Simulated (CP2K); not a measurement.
# S2O (Disulfur monoxide) at HF/STO-3G

What is the energy change on altering one bond length of S2O (Disulfur monoxide) at HF/STO-3G? 

Program for the calculation: CP2K 2026.2.

5 further runs of the same task are left out: 4 that didn't finish, 1 set aside as unsound or not needed.

**Experimental background.**

The species is the bent gas-phase molecule with the atom order S–S–O; all the values are compiled ones from reference works. Its geometry comes from infrared and microwave spectroscopy and is given under several definitions of structure, which treat zero-point vibration differently and so need not coincide. The S–O distance is 1.45621 ± 0.00013 Å as the equilibrium value r_e, 1.4554 ± 0.0003 Å in the mass-dependent structure r_m^ρ, 1.4586 ± 0.0019 Å in the substitution structure r_s and 1.457 ± 0.015 Å in the effective structure r_0 [4]. These span about 0.003 Å, and the gap of 0.0008 Å between r_e and r_m^ρ exceeds their combined uncertainties. For comparison with a computed energy minimum, r_e is the appropriate S–O distance, since the other three are not defined at the minimum. The S–S distance is 1.8840 ± 0.0002 Å (r_m^ρ), 1.8852 ± 0.0022 Å (r_s) and 1.887 ± 0.012 Å (r_0) [4], three values that agree within their uncertainties. Of these, r_m^ρ is designed to approximate the equilibrium distance most closely, but the S–O results show that it can depart from r_e by more than its quoted error. The S–S–O angle depends little on the definition: it is 117.876 ± 0.004° at equilibrium, 117.89 ± 0.01° for r_m^ρ, 117.91 ± 0.17° for r_s and 118.01 ± 0.43° for r_0 [4], while another compilation gives an r_0 angle of 118° [3].

The rotational constants from rotational spectroscopy, in the A-reduction, are A = 41915.44 MHz, B = 5059.1 MHz and C = 4507.16 MHz [6]. A second compilation lists A₀ = 1.398 cm⁻¹, B₀ = 0.169 cm⁻¹ and C₀ = 0.150 cm⁻¹ for the ground vibrational level [3], and the two sets agree after conversion of units, to the digits given. With B and C close together and A much larger, the molecule is a near-prolate asymmetric top. The total electric dipole moment is 1.47 D [5]. The first ionisation energy of the SSO isomer is 10.584 ± 0.005 eV [2]. The enthalpy of formation of the ideal gas from the elements at 0 K is −12.75 ± 0.25 kcal/mol [1]. This enthalpy includes the molecule's zero-point energy, roughly 3 kcal/mol, which has to be added to a static electronic energy, with the corresponding terms for the elements, before the two are compared.

Sources

[1] a printed reference work, on enthalpies of formation of small gas molecules
[2] a printed reference work, on ionisation energies of gas-phase atoms and small molecules
[3] a printed reference work, on rotational constants and geometry of small molecules
[4] a printed reference work, on Structures of small inorganic molecules from spectroscopy
[5] a printed reference work, on electric dipole moments of small molecules
[6] a printed reference work, on rotational and centrifugal distortion constants of asymmetric rotors

This is context; the session makes no direct comparison.

**1. The molecule**

The species is S2O (3 atoms), meant as a singlet with charge 0. As SMILES, `O=S=S`. The shape is that of a PBE0-D4/def2-TZVP optimisation.

Bond lengths: O1–S2 1.453 Å, S2–S3 1.880 Å. Angles: O1–S2–S3 117.8°.

**2. The energy at HF/STO-3G**

Input file molecule.inp:

```
&GLOBAL
 PROJECT molecule
 RUN_TYPE ENERGY
 PRINT_LEVEL MEDIUM
&END GLOBAL
&FORCE_EVAL
 METHOD Quickstep
 &DFT
  BASIS_SET_FILE_NAME ./sto_3g.basis
  POTENTIAL_FILE_NAME POTENTIAL
  &QS
   METHOD GAPW
   EPS_DEFAULT 1.0E-10
  &END QS
  &MGRID
   CUTOFF 280
   REL_CUTOFF 50
   NGRIDS 4
  &END MGRID
  &POISSON
   PERIODIC NONE
   POISSON_SOLVER MULTIPOLE
  &END POISSON
  &SCF
   SCF_GUESS ATOMIC
   EPS_SCF 1.0E-07
   MAX_SCF 80
   ADDED_MOS 5
   &DIAGONALIZATION
    ALGORITHM STANDARD
   &END DIAGONALIZATION
   &MIXING
    METHOD DIRECT_P_MIXING
    ALPHA 0.4
   &END MIXING
  &END SCF
  &XC
   &XC_FUNCTIONAL NONE
   &END XC_FUNCTIONAL
   &HF
    FRACTION 1
    &SCREENING
     EPS_SCHWARZ 1.0E-10
    &END SCREENING
    &MEMORY
     MAX_MEMORY 1050
    &END MEMORY
   &END HF
  &END XC
  &PRINT
   &MOMENTS
    PERIODIC F
    REFERENCE COM
    MAX_MOMENT 1
   &END MOMENTS
   &MO ON
    ENERGIES T
    OCCUPATION_NUMBERS T
    NDIGITS 6
    &EACH
     QS_SCF 0
    &END EACH
    ADD_LAST NUMERIC
   &END MO
   &LOWDIN ON
   &END LOWDIN
   &HIRSHFELD OFF
   &END HIRSHFELD
   &MO_MOLDEN ON
    NDIGITS 8
   &END MO_MOLDEN
  &END PRINT
 &END DFT
 &SUBSYS
  &CELL
   ABC 8.5 9.2 8.1
   PERIODIC NONE
  &END CELL
  &COORD
   O      0.451630     1.204020     0.493170
   S      0.529120    -0.205510     0.148940
   S     -0.980740    -0.998510    -0.642110
  &END COORD
  &TOPOLOGY
   &CENTER_COORDINATES
   &END CENTER_COORDINATES
  &END TOPOLOGY
  &KIND O
   BASIS_SET STO-3G
   POTENTIAL ALL
   LEBEDEV_GRID 194
   RADIAL_GRID 100
  &END KIND
  &KIND S
   BASIS_SET STO-3G
   POTENTIAL ALL
   LEBEDEV_GRID 194
   RADIAL_GRID 100
  &END KIND
 &END SUBSYS
&END FORCE_EVAL
```

Launch:

```
$ OMP_NUM_THREADS=1 cp2k.psmp molecule.inp > molecule.out
```

Standard output:

```text
CP2K| version string:                                       CP2K version 2026.2
 CP2K| Input file name                                              molecule.inp

 GLOBAL| Basis set file name                                      ./sto_3g.basis
 GLOBAL| Potential file name                                           POTENTIAL
 GLOBAL| Coordinate file name                                      __STD_INPUT__
 GLOBAL| Method name                                                        CP2K
 GLOBAL| Project name                                                   molecule
 GLOBAL| Run type                                                         ENERGY
 GLOBAL| FFT library                                                       FFTW3
 GLOBAL| Diagonalization library                                       ScaLAPACK
 GLOBAL| Global print level                                               MEDIUM
 GLOBAL| Total number of message passing processes                             1
 GLOBAL| Number of threads for this process                                    1
 GLOBAL| CPU model name                                                  UNKNOWN

 CELL| Volume [angstrom^3]:                                           633.420000
 CELL| Vector a [angstrom]:       8.500     0.000     0.000   |a| =     8.500000
 CELL| Vector b [angstrom]:       0.000     9.200     0.000   |b| =     9.200000
 CELL| Vector c [angstrom]:       0.000     0.000     8.100   |c| =     8.100000
 CELL| Angle (b,c), alpha [degree]:                                    90.000000
 CELL| Angle (a,c), beta  [degree]:                                    90.000000
 CELL| Angle (a,b), gamma [degree]:                                    90.000000
 CELL| Numerically orthorhombic:                                             YES
 CELL| Periodicity                                                          NONE

 GENERATE|  Preliminary Number of Bonds generated:                             0
 GENERATE|  Achieved consistency in connectivity generation.

 PW_GRID| Information for grid number                                          1
 PW_GRID| Cutoff [a.u.]                                                     37.6
 PW_GRID| spherical cutoff:                                                   NO
 PW_GRID|   Bounds   1              0      49                Points:          50
 PW_GRID|   Bounds   2              0      49                Points:          50
 PW_GRID|   Bounds   3              0      49                Points:          50
 PW_GRID| Volume element (a.u.^3)  0.3420E-01     Volume (a.u.^3)      4274.5301
 PW_GRID| Grid span                                                    HALFSPACE

 *** WARNING in qs_environment.F:2210 :: More added MOs requested than     ***
 *** available. The full set of unoccupied MOs will be used. Use           ***
 *** 'ADDED_MOS -1' to always use all available MOs and to get rid of this ***
 *** warning.                                                              ***

 DFT| Spin restricted Kohn-Sham (RKS) calculation                            RKS
 DFT| Multiplicity                                                             1
 DFT| Number of spin states                                                    1
 DFT| Charge                                                                   0
 DFT| Self-interaction correction (SIC)                                       NO
 DFT| Cutoffs: density                                              1.000000E-10
 DFT|          gradient                                             1.000000E-10
 DFT|          tau                                                  1.000000E-10
 DFT|          cutoff_smoothing_range                               0.000000E+00
 DFT| XC density smoothing                                                  NONE
 DFT| XC derivatives                                                          PW

 FUNCTIONAL| NO EXCHANGE-CORRELATION FUNCTIONAL USED.

 QS| Method:                                                                GAPW
 QS| Density plane wave grid type                        NON-SPHERICAL FULLSPACE
 QS| Number of grid levels:                                                    4
 QS| Density cutoff [a.u.]:                                                140.0
 QS| Multi grid cutoff [a.u.]: 1) grid level                               140.0
 QS|                           2) grid level                                46.7
 QS|                           3) grid level                                15.6
 QS|                           4) grid level                                 5.2
 QS| Grid level progression factor:                                          3.0
 QS| Relative density cutoff [a.u.]:                                        25.0
 QS| Interaction thresholds: eps_pgf_orb:                                1.0E-05
 QS|                         eps_filter_matrix:                          0.0E+00
 QS|                         eps_core_charge:                            1.0E-12
 QS|                         eps_rho_gspace:                             1.0E-10
 QS|                         eps_rho_rspace:                             1.0E-10
 QS|                         eps_gvg_rspace:                             1.0E-05
 QS|                         eps_ppl:                                    1.0E-02
 QS|                         eps_ppnl:                                   1.0E-07
 QS| GAPW|      One center basis from orbital basis primitives
 QS| GAPW|                   eps_fit:                                    1.0E-04
 QS| GAPW|                   eps_iso:                                    1.0E-12
 QS| GAPW|                   eps_svd:                                    1.0E-08
 QS| GAPW|                   eps_cpc:                                    1.0E-10
[... 157 lines left out ...]
  Step     Update method      Time    Convergence         Total energy    Change
[... 1 line left out ...]
  Decoupling Energy:                                               0.0000097602
[... 2 lines left out ...]
  Decoupling Energy:                                               0.0004160268
[... 1 line left out ...]
  Decoupling Energy:                                               0.0005907087
[... 1 line left out ...]
  Decoupling Energy:                                               0.0005889421
[... 1 line left out ...]
  Decoupling Energy:                                               0.0005436492
[... 1 line left out ...]
  Decoupling Energy:                                               0.0004997409
[... 1 line left out ...]
  Decoupling Energy:                                               0.0004666430
[... 1 line left out ...]
  Decoupling Energy:                                               0.0004085476
[... 1 line left out ...]
  Decoupling Energy:                                               0.0004013133
[... 1 line left out ...]
  Decoupling Energy:                                               0.0003937015
[... 1 line left out ...]
  Decoupling Energy:                                               0.0004048717
[... 1 line left out ...]
  Decoupling Energy:                                               0.0004053316
[... 1 line left out ...]
  Decoupling Energy:                                               0.0004051192
[... 1 line left out ...]
  Decoupling Energy:                                               0.0004054922
[... 1 line left out ...]
  Decoupling Energy:                                               0.0004052360
[... 1 line left out ...]
  Decoupling Energy:                                               0.0004053384
[... 1 line left out ...]
  Decoupling Energy:                                               0.0004052994
[... 1 line left out ...]
  Decoupling Energy:                                               0.0004052972
[... 1 line left out ...]
  Decoupling Energy:                                               0.0004052957
[... 1 line left out ...]
  Decoupling Energy:                                               0.0004052912
[... 1 line left out ...]
  Decoupling Energy:                                               0.0004052937
[... 1 line left out ...]
  Decoupling Energy:                                               0.0004052917
[... 1 line left out ...]
  Decoupling Energy:                                               0.0004052924
[... 1 line left out ...]
  Decoupling Energy:                                               0.0004052925
[... 1 line left out ...]
  Decoupling Energy:                                               0.0004052925
[... 1 line left out ...]
  Decoupling Energy:                                               0.0004052925
[... 1 line left out ...]
  Decoupling Energy:                                               0.0004052924
[... 1 line left out ...]
  Decoupling Energy:                                               0.0004052924
[... 1 line left out ...]
  Decoupling Energy:                                               0.0004052925
[... 1 line left out ...]
  Decoupling Energy:                                               0.0004052925
[... 1 line left out ...]
  Decoupling Energy:                                               0.0004052925
[... 2 lines left out ...]
  *** SCF run converged in    31 steps ***

  Electronic density on regular grids:        -21.6955266764       18.3044733236
  Core density on regular grids:               40.0000000000        0.0000000000
  Hard and soft densities (Lebedev):          -41.7098923327      -23.4053991311
  Total Rho_soft + Rho1_hard - Rho1_soft      -40.0000198780
  Total charge density (r-space):              -0.0000198780
  Total Rho_soft + Rho0_soft (g-space):        -0.0000200943

  Overlap energy of the core charge distribution:               0.00000099133518
  Self energy of the core charge distribution:               -416.79710448554869
  Core Hamiltonian energy:                                   -450.52534229899339
  Hartree energy:                                              65.02441551174624
  Exchange-correlation energy:                                  0.00000000000000
  Hartree-Fock Exchange energy:                               -58.74918337416028

  GAPW| Exc from hard and soft atomic rho1:                     0.00000000000000
  GAPW| local Eh = 1 center integrals:                          1.04308258837336

  Total energy:                                              -860.00413106724750

 MO| EIGENVALUES AND OCCUPATION NUMBERS
 MO|
 MO|  Index      Eigenvalue [a.u.]        Eigenvalue [eV]             Occupation
 MO|      1             -90.976180           -2475.587762               2.000000
 MO|      2             -90.646765           -2466.623911               2.000000
 MO|      3             -20.227370            -550.414736               2.000000
[... 19 lines of this table left out ...]
 MO|     23               0.571536              15.552274               0.000000
 MO| Sum:                                                              40.000000
 MO| E(Fermi):           -0.220911 a.u.         -6.011298 eV
 MO| Band gap:            0.349546 a.u.          9.511643 eV

 !-----------------------------------------------------------------------------!
                     Mulliken Population Analysis

 #  Atom  Element  Kind  Atomic population                           Net charge
       1     O        1          8.371498                             -0.371498
       2     S        2         15.467177                              0.532823
       3     S        2         16.161325                             -0.161325
 # Total charge                             40.000000                 -0.000000

 !-----------------------------------------------------------------------------!

 LOWDIN POPULATION ANALYSIS

 #  Atom  Element  Kind  Atomic population                           Net charge
       1     O        1          8.356457                             -0.356457
       2     S        2         15.438292                              0.561708
       3     S        2         16.205251                             -0.205251
 # Total charge                             40.000000                  0.000000

 ELECTRIC/MAGNETIC MOMENTS
  Reference Point [Bohr]              8.28694823      8.04237994      7.60726553
  Charges
    Electronic=    -40.00000000    Core=    40.00000000    Total=    -0.00000000
  Dipoles are based on the traditional operator.
  Dipole moment [Debye]
    X=  0.1176198E+01 Y= -0.6838359E+00 Z=  0.2714953E+00  Total=      1.3873657

 ENERGY| Total FORCE_EVAL ( QS ) energy [hartree]           -860.004131067247499

 MEMORY| Estimated peak process memory [MiB]                                 379

 -------------------------------------------------------------------------------
 ----                             MULTIGRID INFO                            ----
 -------------------------------------------------------------------------------
 count for grid        1:           2176          cutoff [a.u.]          140.00
 count for grid        2:            218          cutoff [a.u.]           46.67
 count for grid        3:             77          cutoff [a.u.]           15.56
 count for grid        4:              0          cutoff [a.u.]            5.19
 total gridlevel count  :           2471

 -------------------------------------------------------------------------------
 -                                                                             -
 -                                T I M I N G                                  -
 -                                                                             -
 -------------------------------------------------------------------------------
 SUBROUTINE                       CALLS  ASD         SELF TIME        TOTAL TIME
                                MAXIMUM       AVERAGE  MAXIMUM  AVERAGE  MAXIMUM
 CP2K                                 1  1.0    0.010    0.010    5.685    5.685
 qs_energies                          1  2.0    0.000    0.000    5.467    5.467
 scf_env_do_scf                       1  3.0    0.000    0.000    5.364    5.364
 scf_env_do_scf_inner_loop           31  4.0    0.003    0.003    5.364    5.364
 fft_wrap_pw1pw2                    346  9.3    0.005    0.005    3.854    3.854
 qs_ks_update_qs_env                 31  5.0    0.000    0.000    3.628    3.628
 rebuild_ks_matrix                   31  6.0    0.000    0.000    3.626    3.626
 qs_ks_build_kohn_sham_matrix        31  7.0    0.005    0.005    3.626    3.626
 fft_wrap_pw1pw2_140                157 10.2    0.030    0.030    3.616    3.616
 fft3d_s                            347 11.3    2.172    2.172    2.182    2.182
 qs_rho_update_rho_low               32  5.0    0.000    0.000    1.778    1.778
 calculate_rho_elec                  32  6.0    0.071    0.071    1.774    1.774
 density_rs2pw                       32  7.0    0.001    0.001    1.627    1.627
 pw_gather_s                        190 10.8    1.349    1.349    1.349    1.349
 sum_up_and_integrate                31  8.0    0.000    0.000    1.102    1.102
 -------------------------------------------------------------------------------

 -------------------------------------------------------------------------------
```

Wall time 6 s (1 thread of Arm Neoverse V1, shared host); peak memory 0.37 GiB.

[end of part 1 of 2]
